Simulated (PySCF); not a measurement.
# SiCl2 (SMILES Cl[Si]Cl) at 5 levels

Aim: a comparison of 5 runs (HF/3-21G, B3LYP/6-31G*, B2PLYP/6-311G**, M06-2X/pcseg-2) of SiCl2. 

Program for the calculation: PySCF 2.14.0.

**Experimental background.**

Dichlorosilylene is a bent triatomic molecule with a singlet ground state, ¹A₁. The properties below are for the gas and are quoted from reference works.

Spectroscopy gives a ground-state Si–Cl bond length r₀ of 2.068 Å and a Cl–Si–Cl angle of 101.5° [4]. The r₀ length includes zero-point motion and should exceed the equilibrium length of a static calculation by a few thousandths of an ångström. The symmetric stretch ν₁ lies at 521.6 cm⁻¹ and the bend ν₂ at 200.6 cm⁻¹ [4].

The origin T₀₀ of the transition from the ground state to the excited ¹B₁ state is at 30013.5 cm⁻¹ [4], about 3.7 eV. In the excited state the bond shortens to 2.032 Å and the angle opens to 123.4° [4]. Because the angle changes by 21.9°, a vertical excitation energy calculated at the ground-state geometry lies above T₀₀; the closer counterpart is the energy difference between the two relaxed states, corrected for their zero-point energies. Laser-induced fluorescence detects the molecule in silicon chloride or chlorine plasmas with excitation at 320 nm [5]. That photon energy is about 0.15 eV above the origin, so the wavelength does not mark the origin itself.

For the standard enthalpy of formation of the gas, one compilation lists −171 ± 3 kJ/mol from mass spectrometry, −167 kJ/mol from tensimetric work and −163 ± 2 kJ/mol from flow, static and equilibrium measurements [1]. Other compiled values are −169 ± 3 kJ/mol at 298 K [3] and −165.64 kJ/mol [2]. These values span 8 kJ/mol, and the stated error ranges of the two extremes do not overlap. They can expose a gross error in a calculated enthalpy but are not a fine test.

Sources

[1] a printed reference work, on structures and heats of formation of silylenes
[2] a printed reference work, on thermochemical and exergy tables of inorganic chemicals
[3] a printed reference work, on enthalpies of formation of free radicals
[4] a printed reference work, on spectroscopy of triatomic heavy carbene analogs
[5] a printed reference work, on laser-induced fluorescence detection of plasma species

The runs below aren't set against these values.

## (1) The structure to begin with

SiCl2 has 3 atoms, charge 0, and is taken as a singlet. As SMILES, `Cl[Si]Cl`. The coordinates come from a PBE0-D4/def2-TZVP relaxation.

Bond lengths: Cl1–Si2 2.077 Å, Si2–Cl3 2.077 Å. Angles: Cl1–Si2–Cl3 101.3°.

## (2) Energy and gradient at HF/3-21G (run 1)

Input file run.py:

```python
from pyscf import gto

mol = gto.M(
    atom=[
    ('Cl', (0.293800, 1.603800, 0.338000)),
    ('Si', (-0.770100, -0.010400, -0.422000)),
    ('Cl', (0.476300, -1.593400, 0.084000)),
],
    charge=0,
    basis='3-21g',
    max_memory=1860,
    verbose=4,
)

calc0 = mol.RHF()
calc0.conv_tol = 1e-10
calc0.kernel()
if not calc0.converged:
    calc0 = calc0.newton().run(calc0.mo_coeff, calc0.mo_occ)

e_final = calc0.e_tot
print('Final energy', e_final)
grad = calc0.nuc_grad_method().kernel()
calc0.analyze()
```

Launch:

```bash
$ OMP_NUM_THREADS=1 python run.py
```

Log:

```text
PySCF version 2.14.0

[INPUT] num. atoms = 3
[INPUT] num. electrons = 48
[INPUT] charge = 0
[INPUT] spin (= nelec alpha-beta = 2S) = 0
[INPUT] symmetry False subgroup None
[INPUT] Mole.unit = angstrom
[INPUT] Symbol           X                Y                Z      unit          X                Y                Z       unit  Magmom
[INPUT]  1 Cl     0.293800000000   1.603800000000   0.338000000000 AA    0.555201535397   3.030742758577   0.638727430103 Bohr   0.0
[INPUT]  2 Si    -0.770100000000  -0.010400000000  -0.422000000000 AA   -1.455278088528  -0.019653151695  -0.797464424566 Bohr   0.0
[INPUT]  3 Cl     0.476300000000  -1.593400000000   0.084000000000 AA    0.900076553130  -3.011089606882   0.158736994463 Bohr   0.0

nuclear repulsion = 168.862006424239
number of shells = 21
number of NR pGTOs = 81
number of NR cGTOs = 39
basis = 3-21g
ecp = {}

[... 38 lines left out ...]
Final energy -1202.0472974174095
[... 14 lines left out ...]
Two-electron Coulomb Energy =          704.979712920680527
[... 6 lines left out ...]
MO #4   energy= -10.5186549158548  occ= 2
[... 4 lines left out ...]
MO #9   energy= -7.977922235985    occ= 2
[... 4 lines left out ...]
MO #14  energy= -4.31860537308784  occ= 2
[... 4 lines left out ...]
MO #19  energy= -0.551448641163207 occ= 2
[... 4 lines left out ...]
MO #24  energy= -0.392249253558673 occ= 2
[... 4 lines left out ...]
MO #29  energy= 0.453759796921608  occ= 0
[... 4 lines left out ...]
MO #34  energy= 0.771676624048949  occ= 0
[... 4 lines left out ...]
MO #39  energy= 0.981098644919924  occ= 0
[... 6 lines left out ...]
pop of  0 Cl 2px          1.99993
pop of  0 Cl 2py          1.99990
pop of  0 Cl 2pz          1.99994
pop of  0 Cl 3px          1.84293
pop of  0 Cl 3py          1.72198
pop of  0 Cl 3pz          1.84296
pop of  0 Cl 4px          0.00130
pop of  0 Cl 4py          0.00127
pop of  0 Cl 4pz          0.00089
pop of  1 Si 1s           2.00000
pop of  1 Si 2s           1.99990
pop of  1 Si 3s           1.74181
pop of  1 Si 4s           0.01617
pop of  1 Si 2px          1.99987
pop of  1 Si 2py          1.99982
pop of  1 Si 2pz          1.99990
pop of  1 Si 3px          0.74070
pop of  1 Si 3py          0.48958
pop of  1 Si 3pz          0.40311
pop of  1 Si 4px          0.00745
pop of  1 Si 4py          0.02238
pop of  1 Si 4pz          0.00250
pop of  2 Cl 1s           1.99999
pop of  2 Cl 2s           1.99974
pop of  2 Cl 3s           1.87480
pop of  2 Cl 4s           0.00275
pop of  2 Cl 2px          1.99993
pop of  2 Cl 2py          1.99991
pop of  2 Cl 2pz          1.99995
pop of  2 Cl 3px          1.80746
pop of  2 Cl 3py          1.73039
pop of  2 Cl 3pz          1.87004
pop of  2 Cl 4px          0.00129
pop of  2 Cl 4py          0.00128
pop of  2 Cl 4pz          0.00090
 ** Mulliken atomic charges  **
charge of    0Cl =     -0.28838
charge of    1Si =      0.57681
charge of    2Cl =     -0.28842
Dipole moment(X, Y, Z, Debye): -2.17413, -0.02901, -1.19134
```

Run time: 2.2 s. Hardware: 1 thread of Intel Xeon at 2.70GHz, shared host; peak memory 0.12 GiB.

## (3) Energy and forces at B3LYP/6-31G(d) (spherical functions) (run 2)

Input file mol.xyz:

```xyz
3
Cl2Si
Cl     0.293800     1.603800     0.338000
Si    -0.770100    -0.010400    -0.422000
Cl     0.476300    -1.593400     0.084000
```

Input file calc.py:

```python
# Cl[Si]Cl
from pyscf import gto, dft

molecule = gto.M(
    atom='mol.xyz',
    max_memory=1860,
    spin=0,
    basis='6-31g*',
    verbose=4,
)

mf = dft.RKS(molecule)
mf.xc = 'b3lyp'
mf.grids.level = 5
mf.conv_tol = 1e-10
mf.kernel()
if not mf.converged:
    mf = mf.newton().run(mf.mo_coeff, mf.mo_occ)

e_final = mf.e_tot
print('E = %.10f Eh' % e_final)
grad = mf.nuc_grad_method().kernel()
mf.analyze()
```

Launch:

```bash
$ OMP_NUM_THREADS=1 python calc.py
```

Log:

```text
PySCF version 2.14.0

[INPUT] num. atoms = 3
[INPUT] num. electrons = 48
[INPUT] charge = 0
[INPUT] spin (= nelec alpha-beta = 2S) = 0
[INPUT] symmetry False subgroup None
[INPUT] Mole.unit = angstrom
[INPUT] Symbol           X                Y                Z      unit          X                Y                Z       unit  Magmom
[INPUT]  1 Cl     0.293800000000   1.603800000000   0.338000000000 AA    0.555201535397   3.030742758577   0.638727430103 Bohr   0.0
[INPUT]  2 Si    -0.770100000000  -0.010400000000  -0.422000000000 AA   -1.455278088528  -0.019653151695  -0.797464424566 Bohr   0.0
[INPUT]  3 Cl     0.476300000000  -1.593400000000   0.084000000000 AA    0.900076553130  -3.011089606882   0.158736994463 Bohr   0.0

nuclear repulsion = 168.862006424239
number of shells = 24
number of NR pGTOs = 153
number of NR cGTOs = 54
basis = 6-31g*
ecp = {}

[... 51 lines left out ...]
converged SCF energy = -1209.94132370517
[... 17 lines left out ...]
DFT Exchange-Correlation Energy =      -77.489681936738407
[... 7 lines left out ...]
MO #6   energy= -7.22959289310479  occ= 2
[... 5 lines left out ...]
MO #12  energy= -5.36161827662818  occ= 2
[... 5 lines left out ...]
MO #18  energy= -0.51942684389886  occ= 2
[... 5 lines left out ...]
MO #24  energy= -0.280184268881584 occ= 2
[... 5 lines left out ...]
MO #30  energy= 0.21776871842555   occ= 0
[... 5 lines left out ...]
MO #36  energy= 0.435095319047051  occ= 0
[... 5 lines left out ...]
MO #42  energy= 0.555636262609109  occ= 0
[... 5 lines left out ...]
MO #48  energy= 0.858775287772386  occ= 0
[... 5 lines left out ...]
MO #54  energy= 1.27834069281181   occ= 0
[... 21 lines left out ...]
pop of  1 Si 2s           1.99983
pop of  1 Si 3s           1.76863
pop of  1 Si 4s           0.01804
pop of  1 Si 2px          1.99988
pop of  1 Si 2py          1.99986
pop of  1 Si 2pz          1.99987
pop of  1 Si 3px          0.72230
pop of  1 Si 3py          0.49881
pop of  1 Si 3pz          0.44357
pop of  1 Si 4px          0.00790
pop of  1 Si 4py          0.02120
pop of  1 Si 4pz          0.00336
pop of  1 Si 3dxy         0.01418
pop of  1 Si 3dyz         0.00868
pop of  1 Si 3dz^2        0.00692
pop of  1 Si 3dxz         0.00625
pop of  1 Si 3dx2-y2      0.00920
pop of  2 Cl 1s           2.00000
pop of  2 Cl 2s           1.99985
pop of  2 Cl 3s           1.87152
pop of  2 Cl 4s           0.00244
pop of  2 Cl 2px          1.99994
pop of  2 Cl 2py          1.99993
pop of  2 Cl 2pz          1.99995
pop of  2 Cl 3px          1.78784
pop of  2 Cl 3py          1.72277
pop of  2 Cl 3pz          1.83562
pop of  2 Cl 4px          0.00215
pop of  2 Cl 4py          0.00258
pop of  2 Cl 4pz          0.00069
pop of  2 Cl 3dxy         0.00465
pop of  2 Cl 3dyz         0.00168
pop of  2 Cl 3dz^2        0.00144
pop of  2 Cl 3dxz         0.00097
pop of  2 Cl 3dx2-y2      0.00176
 ** Mulliken atomic charges  **
charge of    0Cl =     -0.23574
charge of    1Si =      0.47151
charge of    2Cl =     -0.23577
Dipole moment(X, Y, Z, Debye): -1.04634, -0.01379, -0.57334
```

It took 14 s on 1 thread of Intel Xeon at 2.70GHz, shared host; peak memory 0.55 GiB.

## (4) Energy and forces at B3LYP/6-31G(d) (Cartesian functions) (run 3)

Input file job.py:

```python
# Cl[Si]Cl
from pyscf import gto, dft

molecule = gto.M(
    atom='''
Cl   0.293800   1.603800   0.338000
Si  -0.770100  -0.010400  -0.422000
Cl   0.476300  -1.593400   0.084000
''',
    charge=0,
    max_memory=1860,
    cart=True,
    basis='6-31g*',
    verbose=4,
)

myscf = dft.RKS(molecule, xc='b3lyp')
myscf.conv_tol = 1e-10
myscf.grids.level = 5
myscf.kernel()
if not myscf.converged:
    myscf = myscf.newton().run(myscf.mo_coeff, myscf.mo_occ)

e_final = myscf.e_tot
print('Final energy', e_final)
grad = myscf.nuc_grad_method().kernel()
myscf.analyze()
```

Launch:

```bash
$ OMP_NUM_THREADS=1 python job.py
```

Log:

```text
PySCF version 2.14.0

[INPUT] num. atoms = 3
[INPUT] num. electrons = 48
[INPUT] charge = 0
[INPUT] spin (= nelec alpha-beta = 2S) = 0
[INPUT] symmetry False subgroup None
[INPUT] Mole.unit = angstrom
[INPUT] Cartesian GTO integrals (6d 10f)
[INPUT] Symbol           X                Y                Z      unit          X                Y                Z       unit  Magmom
[INPUT]  1 Cl     0.293800000000   1.603800000000   0.338000000000 AA    0.555201535397   3.030742758577   0.638727430103 Bohr   0.0
[INPUT]  2 Si    -0.770100000000  -0.010400000000  -0.422000000000 AA   -1.455278088528  -0.019653151695  -0.797464424566 Bohr   0.0
[INPUT]  3 Cl     0.476300000000  -1.593400000000   0.084000000000 AA    0.900076553130  -3.011089606882   0.158736994463 Bohr   0.0

nuclear repulsion = 168.862006424239
number of shells = 24
number of NR pGTOs = 156
number of NR cGTOs = 57
basis = 6-31g*
ecp = {}

[... 66 lines left out ...]
One-electron Energy =                -2008.238199967319133
[... 7 lines left out ...]
MO #3   energy= -66.2208816397778  occ= 2
[... 5 lines left out ...]
MO #9   energy= -7.23084623030272  occ= 2
[... 5 lines left out ...]
MO #15  energy= -3.71803219543633  occ= 2
[... 5 lines left out ...]
MO #21  energy= -0.374513444785778 occ= 2
[... 5 lines left out ...]
MO #27  energy= 0.00369449589450621 occ= 0
[... 5 lines left out ...]
MO #33  energy= 0.383186240641354  occ= 0
[... 5 lines left out ...]
MO #39  energy= 0.522603326629374  occ= 0
[... 5 lines left out ...]
MO #45  energy= 0.850140861788239  occ= 0
[... 5 lines left out ...]
MO #51  energy= 0.926905814130978  occ= 0
[... 5 lines left out ...]
MO #57  energy= 4.23776112246772   occ= 0
[... 24 lines left out ...]
pop of  1 Si 4s           0.01755
pop of  1 Si 2px          1.99989
pop of  1 Si 2py          1.99987
pop of  1 Si 2pz          1.99988
pop of  1 Si 3px          0.72203
pop of  1 Si 3py          0.49860
pop of  1 Si 3pz          0.44327
pop of  1 Si 4px          0.00800
pop of  1 Si 4py          0.02124
pop of  1 Si 4pz          0.00337
pop of  1 Si 3dxx         0.00468
pop of  1 Si 3dxy         0.01419
pop of  1 Si 3dxz         0.00626
pop of  1 Si 3dyy         0.00577
pop of  1 Si 3dyz         0.00869
pop of  1 Si 3dzz         0.00617
pop of  2 Cl 1s           1.99999
pop of  2 Cl 2s           1.99969
pop of  2 Cl 3s           1.87159
pop of  2 Cl 4s           0.00235
pop of  2 Cl 2px          1.99995
pop of  2 Cl 2py          1.99994
pop of  2 Cl 2pz          1.99995
pop of  2 Cl 3px          1.78794
pop of  2 Cl 3py          1.72285
pop of  2 Cl 3pz          1.83577
pop of  2 Cl 4px          0.00215
pop of  2 Cl 4py          0.00257
pop of  2 Cl 4pz          0.00068
pop of  2 Cl 3dxx         0.00089
pop of  2 Cl 3dxy         0.00471
pop of  2 Cl 3dxz         0.00098
pop of  2 Cl 3dyy         0.00137
pop of  2 Cl 3dyz         0.00169
pop of  2 Cl 3dzz         0.00107
 ** Mulliken atomic charges  **
charge of    0Cl =     -0.23612
charge of    1Si =      0.47225
charge of    2Cl =     -0.23614
Dipole moment(X, Y, Z, Debye): -1.04886, -0.01382, -0.57471
```

Run time: 17 s. Hardware: 1 thread of Intel Xeon at 2.70GHz, shared host; peak memory 0.57 GiB.

Run 4 isn't shown in full; the table further down has it.

## (5) Energy and forces at M06-2X/pcseg-2 (run 5)

Input file calc.py:

```python
# Cl[Si]Cl
from pyscf import gto, dft

molecule = gto.Mole()
molecule.atom = [
    ('Cl', (0.293800, 1.603800, 0.338000)),
    ('Si', (-0.770100, -0.010400, -0.422000)),
    ('Cl', (0.476300, -1.593400, 0.084000)),
]
molecule.charge = 0
molecule.basis = 'pcseg-2'
molecule.max_memory = 1860
molecule.spin = 0
molecule.verbose = 4
molecule.build()

mf = dft.RKS(molecule, xc='m06-2x')
mf.conv_tol = 1e-10
mf.grids.level = 5
mf.kernel()
if not mf.converged:
    mf = mf.newton().run(mf.mo_coeff, mf.mo_occ)

e_final = mf.e_tot
print('E(%s) = %.9f' % ('M06-2X', e_final))
grad = mf.nuc_grad_method().kernel()
mf.analyze()
```

Launch:

```bash
$ OMP_NUM_THREADS=1 python calc.py
```

Log:

```text
PySCF version 2.14.0

[INPUT] num. atoms = 3
[INPUT] num. electrons = 48
[INPUT] charge = 0
[INPUT] spin (= nelec alpha-beta = 2S) = 0
[INPUT] symmetry False subgroup None
[INPUT] Mole.unit = angstrom
[INPUT] Symbol           X                Y                Z      unit          X                Y                Z       unit  Magmom
[INPUT]  1 Cl     0.293800000000   1.603800000000   0.338000000000 AA    0.555201535397   3.030742758577   0.638727430103 Bohr   0.0
[INPUT]  2 Si    -0.770100000000  -0.010400000000  -0.422000000000 AA   -1.455278088528  -0.019653151695  -0.797464424566 Bohr   0.0
[INPUT]  3 Cl     0.476300000000  -1.593400000000   0.084000000000 AA    0.900076553130  -3.011089606882   0.158736994463 Bohr   0.0

nuclear repulsion = 168.862006424239
number of shells = 12
number of NR pGTOs = 195
number of NR cGTOs = 102
basis = pcseg-2
ecp = {}

[... 76 lines left out ...]
MO #2   energy= -102.636596343637  occ= 2
[... 9 lines left out ...]
MO #12  energy= -5.62921719984831  occ= 2
[... 9 lines left out ...]
MO #22  energy= -0.404508843489551 occ= 2
[... 9 lines left out ...]
MO #32  energy= 0.294589552512822  occ= 0
[... 9 lines left out ...]
MO #42  energy= 0.555776801715359  occ= 0
[... 9 lines left out ...]
MO #52  energy= 0.80932662310267   occ= 0
[... 9 lines left out ...]
MO #62  energy= 1.56892210790061   occ= 0
[... 9 lines left out ...]
MO #72  energy= 2.1925512916525    occ= 0
[... 9 lines left out ...]
MO #82  energy= 2.42773966185166   occ= 0
[... 9 lines left out ...]
MO #92  energy= 3.59061560379661   occ= 0
[... 9 lines left out ...]
MO #102 energy= 32.0967189554464   occ= 0
[... 69 lines left out ...]
pop of  1 Si 4f+3         0.00057
pop of  2 Cl 1s           1.99999
pop of  2 Cl 2s           1.99970
pop of  2 Cl 3s           1.86467
pop of  2 Cl 4s           0.00128
pop of  2 Cl 5s           0.00026
pop of  2 Cl 2px          1.99998
pop of  2 Cl 2py          1.99998
pop of  2 Cl 2pz          1.99999
pop of  2 Cl 3px          1.79502
pop of  2 Cl 3py          1.72839
pop of  2 Cl 3pz          1.84927
pop of  2 Cl 4px          0.00207
pop of  2 Cl 4py          0.00186
pop of  2 Cl 4pz          0.00082
pop of  2 Cl 5px          0.00019
pop of  2 Cl 5py          0.00020
pop of  2 Cl 5pz          0.00006
pop of  2 Cl 3dxy         0.00648
pop of  2 Cl 3dyz         0.00278
pop of  2 Cl 3dz^2        0.00215
pop of  2 Cl 3dxz         0.00157
pop of  2 Cl 3dx2-y2      0.00302
pop of  2 Cl 4dxy         0.00005
pop of  2 Cl 4dyz         0.00002
pop of  2 Cl 4dz^2        0.00001
pop of  2 Cl 4dxz         0.00002
pop of  2 Cl 4dx2-y2      0.00003
pop of  2 Cl 4f-3         0.00033
pop of  2 Cl 4f-2         0.00030
pop of  2 Cl 4f-1         0.00019
pop of  2 Cl 4f+0         0.00014
pop of  2 Cl 4f+1         0.00010
pop of  2 Cl 4f+2         0.00006
pop of  2 Cl 4f+3         0.00049
 ** Mulliken atomic charges  **
charge of    0Cl =     -0.26142
charge of    1Si =      0.52288
charge of    2Cl =     -0.26146
Dipole moment(X, Y, Z, Debye): -1.17781, -0.01553, -0.64538
```

Wall time 47 s (1 thread of Intel Xeon at 2.70GHz, shared host); peak memory 1 GiB.

## (6) Overview of the runs

| run | level | integration grid | Cartesian functions | energy (Eh) | dipole moment (D) | HOMO energy (eV) | LUMO energy (eV) | wall time |
| --- | --- | --- | --- | --- | --- | --- | --- | --- |
| 1 | HF/3-21G | – | no | -1202.047297 | 2.48 | -10.67 | -0.50 | 2.2 s |
| 2 | B3LYP/6-31G* (spherical functions) | 5 | no | -1209.941324 | 1.19 | -7.62 | -3.13 | 14 s |
| 3 | B3LYP/6-31G* (Cartesian functions) | 5 | yes | -1209.949731 | 1.20 | -7.62 | -3.13 | 17 s |
| 4 | B2PLYP/6-311G** | 5 | no | -1209.556762 | 1.59 | -8.86 | -1.95 | 12 s |
| 5 | M06-2X/pcseg-2 | 5 | no | -1209.968625 | 1.34 | -8.88 | -2.16 | 47 s |

## (7) What came out

| quantity | value |
| --- | --- |
| run 5: total energy | -1209.96863 Eh |
| run 5: dipole moment | 1.34 D |
| run 5: HOMO energy | -8.88 eV |
| run 5: LUMO energy | -2.16 eV |
| run 5: HOMO–LUMO gap | 6.72 eV |
| run 5: largest force on an atom | 0.021 eV/Å |

**Reading.** The dipole moment (its size) runs from 1.19 D (B3LYP/6-31G*) to 2.48 D (HF/3-21G). The two ends differ in method and basis. The HOMO–LUMO gap runs from 4.49 eV (B3LYP/6-31G*) to 10.17 eV (HF/3-21G). Totals of different functionals can't be ranked against each other. All runs together took 92 s, the longest 47 s.
